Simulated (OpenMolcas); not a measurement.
# SiH3Br (SiBrH3): levels of theory compared

Aim: a comparison of 6 runs (HF/STO-3G, HF/3-21G, B3LYP/6-31G*, TPSS/pcseg-1, B2PLYP/def2-SVPD, ACPF/ANO-RCC-VDZP) of SiH3Br (SiBrH3). 

The calculation is run with OpenMolcas 26.06.

8 further runs of the same task are left out: 1 that didn't finish, 7 set aside as unsound or not needed.

**Experimental background.**

All values here refer to gaseous SiH₃Br and are taken from reference compilations.

Microwave spectroscopy gives the Si–Br bond length. One compilation lists 2.210 Å [4]; another lists 2.209 Å [3], an old value that is labelled as an equilibrium length but is probably an effective one. An effective length includes zero-point motion and would normally exceed the minimum-energy distance by a few thousandths of an ångström, more than the difference between the two entries.

Four of the molecule's six fundamentals, all from vibrational spectroscopy, are given here. The two Si–H stretches nearly coincide, with the symmetric ν₁ (a₁) at 2200 cm⁻¹ and the degenerate ν₄ (e) at 2196 cm⁻¹ [2]. The symmetric SiH₃ deformation ν₂ (a₁) lies at 930 cm⁻¹, and the Si–Br stretch ν₃ (a₁) at 430 cm⁻¹ [2]. These are observed transitions, not harmonic frequencies. Anharmonicity matters most for the Si–H stretches, whose harmonic wavenumbers lie higher by roughly 80 cm⁻¹, far more than the separation of ν₁ and ν₄.

Gas-phase measurement of the electric dipole moment gives a total of 1.33 ± 0.03 D [1].

Photoelectron spectroscopy of the gas gives a Si 2p binding energy of 108.0 eV [5], quoted as one energy for the 2p level as a whole.

Sources

[1] a printed reference work, on gas-phase electric dipole moments of inorganic molecules
[2] a printed reference work, on vibrational frequencies of small polyatomic molecules
[3] a printed reference work, on microwave rotational spectra and molecular bond lengths
[4] a printed reference work, on gas-phase molecular structures of inorganic molecules
[5] a printed reference work, on core-level binding energies from photoelectron spectroscopy

The runs below aren't set against these values.

**1. Starting point**

SiH3Br: 5 atoms, total charge 0, spin state singlet. SMILES: `[H][Si]([H])([H])Br`. Geometry: relaxed at GFN2-xTB.

Bond lengths: Si1–Br2 2.210 Å, Si1–H3 1.454 Å, Si1–H4 1.454 Å, Si1–H5 1.453 Å. Angles: Br2–Si1–H3 105.6°, Br2–Si1–H4 105.6°, Br2–Si1–H5 105.7°, H3–Si1–H4 113.0°, H3–Si1–H5 113.0°, H4–Si1–H5 113.0°.

**2. Energy and gradient at HF/STO-3G (run 1)**

mol.input reads:

```
>>> EXPORT MOLCAS_PRINT=2
&gateway
baslib = $CurrDir
coord
5
angstrom
Si      -0.001670       0.001880      -0.207420
Br       0.013160      -0.019750       2.002820
H        1.396060       0.010900      -0.606440
H       -0.707900       1.215780      -0.582090
H       -0.699650      -1.208820      -0.606880
basis = STO-3G
group = NoSym
&seward
&scf
thresholds = 1e-10 1e-07 1e-07 1e-05
prorbitals = 1 2
&alaska
```

The basis set STO-3G is read from a file made from the Basis Set Exchange's data (not shown).

The run is started by

```sh
export MOLCAS_MEM=1860
pymolcas mol.input > mol.log
```

Standard output:

```text
--- Start Module: gateway ---
[...]
--- Stop Module: gateway /rc=_RC_ALL_IS_WELL_ ---
[...]
      Basis functions           30
[...]
--- Start Module: scf ---
[...]
       Convergence after   8 Iterations
[...]
::    Total SCF energy                              -2832.0536817925
[...]
      Total spin, S                                     0.0000000000
[...]
      Total electronic charge=   52.000000
      Total            charge=   -0.000000
[...]
      Dipole Moment (debye):
      Origin of the operator (angstrom)=    0.0089   -0.0135    1.3687
                   X= -1.9440E-02               Y=  2.4825E-02               Z= -2.6338E+00           Total=  2.6340E+00
      Quadrupole Moment (debye*angstrom):
[...]
--- Stop Module: scf /rc=_RC_ALL_IS_WELL_ ---
--- Start Module: alaska ---
[...]
 *              Molecular gradients               *
 **************************************************
  Irreducible representation: a
 ------------------------------------------------------------------------------------------
                              X                       Y                       Z
 ------------------------------------------------------------------------------------------
  SI1              -1.99427817662523E-04   -3.17163900184214E-05   -5.19452103775464E-03
  BR2               5.24694353432054E-05    4.88134565488352E-05   -2.02889436788922E-03
  H3                1.83860194846002E-02    5.65213074293913E-05    2.35307450727174E-03
  H4               -9.17515963492255E-03    1.58137482469645E-02    2.61411307684511E-03
  H5               -9.06390146735259E-03   -1.58873666209196E-02    2.25622782157542E-03
 ------------------------------------------------------------------------------------------
--- Stop Module: alaska /rc=_RC_ALL_IS_WELL_ ---
[...]
```

Run time: 1.7 s. Hardware: 1 thread of Arm Neoverse V2, shared host; peak memory 0.37 GiB.

**3. Energy and forces at HF/3-21G (run 2)**

mol.input reads:

```
&GATEWAY
  BasLib = $CurrDir
  Coord
  5
  angstrom
  Si      -0.001670       0.001880      -0.207420
  Br       0.013160      -0.019750       2.002820
  H        1.396060       0.010900      -0.606440
  H       -0.707900       1.215780      -0.582090
  H       -0.699650      -1.208820      -0.606880
  Basis = 3-21G
  Group = NoSym

&SEWARD

&SCF
  Thresholds = 1e-10 1e-07 1e-07 1e-05
  PrOrbitals = 1 2

&ALASKA
```

The basis set 3-21G is read from a file made from the Basis Set Exchange's data (not shown).

The run is started by

```sh
export MOLCAS_MEM=1860
pymolcas mol.input > mol.log
```

Standard output:

```text
--- Start Module: gateway ---
[...]
--- Stop Module: gateway /rc=_RC_ALL_IS_WELL_ ---
[...]
      Basis functions           41
[...]
--- Start Module: scf ---
[...]
       Convergence after   9 Iterations
[...]
::    Total SCF energy                              -2849.1943122866
[...]
      Total spin, S                                     0.0000000000
[...]
      Total electronic charge=   52.000000
      Total            charge=   -0.000000
[...]
      Dipole Moment (debye):
      Origin of the operator (angstrom)=    0.0089   -0.0135    1.3687
                   X= -1.9502E-02               Y=  2.5224E-02               Z= -2.6675E+00           Total=  2.6677E+00
      Quadrupole Moment (debye*angstrom):
[...]
--- Stop Module: scf /rc=_RC_ALL_IS_WELL_ ---
--- Start Module: alaska ---
[...]
 *              Molecular gradients               *
 **************************************************
  Irreducible representation: a
 ------------------------------------------------------------------------------------------
                              X                       Y                       Z
 ------------------------------------------------------------------------------------------
  SI1               1.00525136319252E-05   -2.27255445683361E-04    1.78043132291030E-02
  BR2              -2.43344821820202E-04    4.61324576368494E-04   -4.46206201327577E-02
  H3               -7.28559581694466E-03   -1.05186719246704E-04    9.02387432357155E-03
  H4                3.78068893704553E-03   -6.46204469005962E-03    8.84585394776094E-03
  H5                3.73819918808938E-03    6.33316227862046E-03    8.94657863231063E-03
 ------------------------------------------------------------------------------------------
--- Stop Module: alaska /rc=_RC_ALL_IS_WELL_ ---
[...]
```

It took 1.8 s on 1 thread of Arm Neoverse V2, shared host; peak memory 0.37 GiB.

Runs 3 to 5 aren't shown in full; the table further down has their settings and results.

**4. The energy at ACPF/ANO-RCC-VDZP (DKH2) (run 6)**

run.input reads:

```
&GATEWAY
  Coord
  5
  angstrom
  Si      -0.001670       0.001880      -0.207420
  Br       0.013160      -0.019750       2.002820
  H        1.396060       0.010900      -0.606440
  H       -0.707900       1.215780      -0.582090
  H       -0.699650      -1.208820      -0.606880
  Basis = ANO-RCC-VDZP
  Group = NoSym

&SEWARD

&SCF
  PrOrbitals = 1 2

&MOTRA
  Frozen = 14

&GUGA
  Electrons = 24
  Spin = 1
  Inactive = 12
  Active = 0
  CIAll = 1

&CPF
  ACPF
```

The run is started by

```sh
export MOLCAS_MEM=1860
pymolcas run.input > run.log
```

Standard output:

```text
--- Start Module: gateway ---
[...]
--- Stop Module: gateway /rc=_RC_ALL_IS_WELL_ ---
[...]
      Basis functions           60
[...]
       Convergence after  10 Iterations
[...]
::    Total SCF energy                              -2895.6546718084
[...]
      Total spin, S                                     0.0000000000
[...]
      *** WARNING: Default frozen orbitals is overwritten by user input.
      *** Default values:  16
[...]
--- Start Module: guga ---
[...]
--- Stop Module: guga /rc=_RC_ALL_IS_WELL_ ---
--- Start Module: cpf ---
[...]
      Active orbitals                            0       0
[...]
      Spin quantum number                      0.0
[...]
     FINAL ACPF ENERGY       -2895.92694815
     FINAL CORRELATION ENERGY   -0.27227634  REFERENCE ENERGY   -2895.65467181
[...]
      Title:  ACPF natural orbitals
[...]
      Total electronic charge=   52.000000
      Total            charge=    0.000000
[...]
      Dipole Moment (debye):
      Origin of the operator (angstrom)=    0.0089   -0.0135    1.3687
                   X= -1.1696E-02               Y=  1.5079E-02               Z= -1.5979E+00           Total=  1.5980E+00
      Quadrupole Moment (debye*angstrom):
[...]
--- Stop Module: cpf /rc=_RC_ALL_IS_WELL_ ---
[...]
```

Wall time 6.9 s (1 thread of Arm Neoverse V2, shared host); peak memory 0.41 GiB.

**5. The series**

| run | level | Cartesian functions | integration grid | energy (Eh) | dipole moment (D) of the reference | HOMO energy (eV) | LUMO energy (eV) | wall time |
| --- | --- | --- | --- | --- | --- | --- | --- | --- |
| 1 | HF/STO-3G | no | – | -2832.053682 | 2.63 | -8.16 | 9.72 | 1.7 s |
| 2 | HF/3-21G | no | – | -2849.194312 | 2.67 | -10.97 | 3.00 | 1.8 s |
| 3 | B3LYP/6-31G* (Cartesian functions) | yes | UltraFine | -2865.212760 | 1.99 | -7.97 | -0.50 | 12 s |
| 4 | TPSS/pcseg-1 | no | UltraFine | -2865.111882 | 1.81 | -7.18 | -0.96 | 13 s |
| 5 | B2PLYP/def2-SVPD | no | UltraFine | -2864.554083 | 1.78 | -9.44 | 0.58 | 16 s |
| 6 | ACPF/ANO-RCC-VDZP (DKH2) | no | – | -2895.926948 | 1.93 | -11.26 | 2.51 | 6.9 s |

**6. Results**

| quantity | value |
| --- | --- |
| run 6: total energy | -2895.92695 Eh |
| run 6: dipole moment (mean-field density) | 1.93 D |
| run 6: HOMO energy (Hartree–Fock orbitals) | -11.26 eV |
| run 6: LUMO energy (Hartree–Fock orbitals) | 2.51 eV |
| run 6: HOMO–LUMO gap (Hartree–Fock orbitals) | 13.76 eV |
| run 6: correlation energy (14 core orbitals frozen) | -272.3 mEh |

In words: Over runs 1, 2, 3, 4, 5 the dipole moment (its size) runs from 1.78 D (B2PLYP/def2-SVPD) to 2.67 D (HF/3-21G). The two ends differ in method and basis. A double hybrid's value is that of its SCF part. Over runs 1, 2, 3, 4, 5 the HOMO–LUMO gap runs from 6.23 eV (TPSS/pcseg-1) to 17.88 eV (HF/STO-3G). For B2PLYP the log adds the whole second-order term; the table takes 0.27 of it, as the functional is defined. Totals of different functionals can't be ranked against each other. Some runs of one species differ in core potentials or relativity; totals across that change don't compare. In run 1 the basis is minimal, so the values are rough. All runs together took 52 s, the longest 16 s.
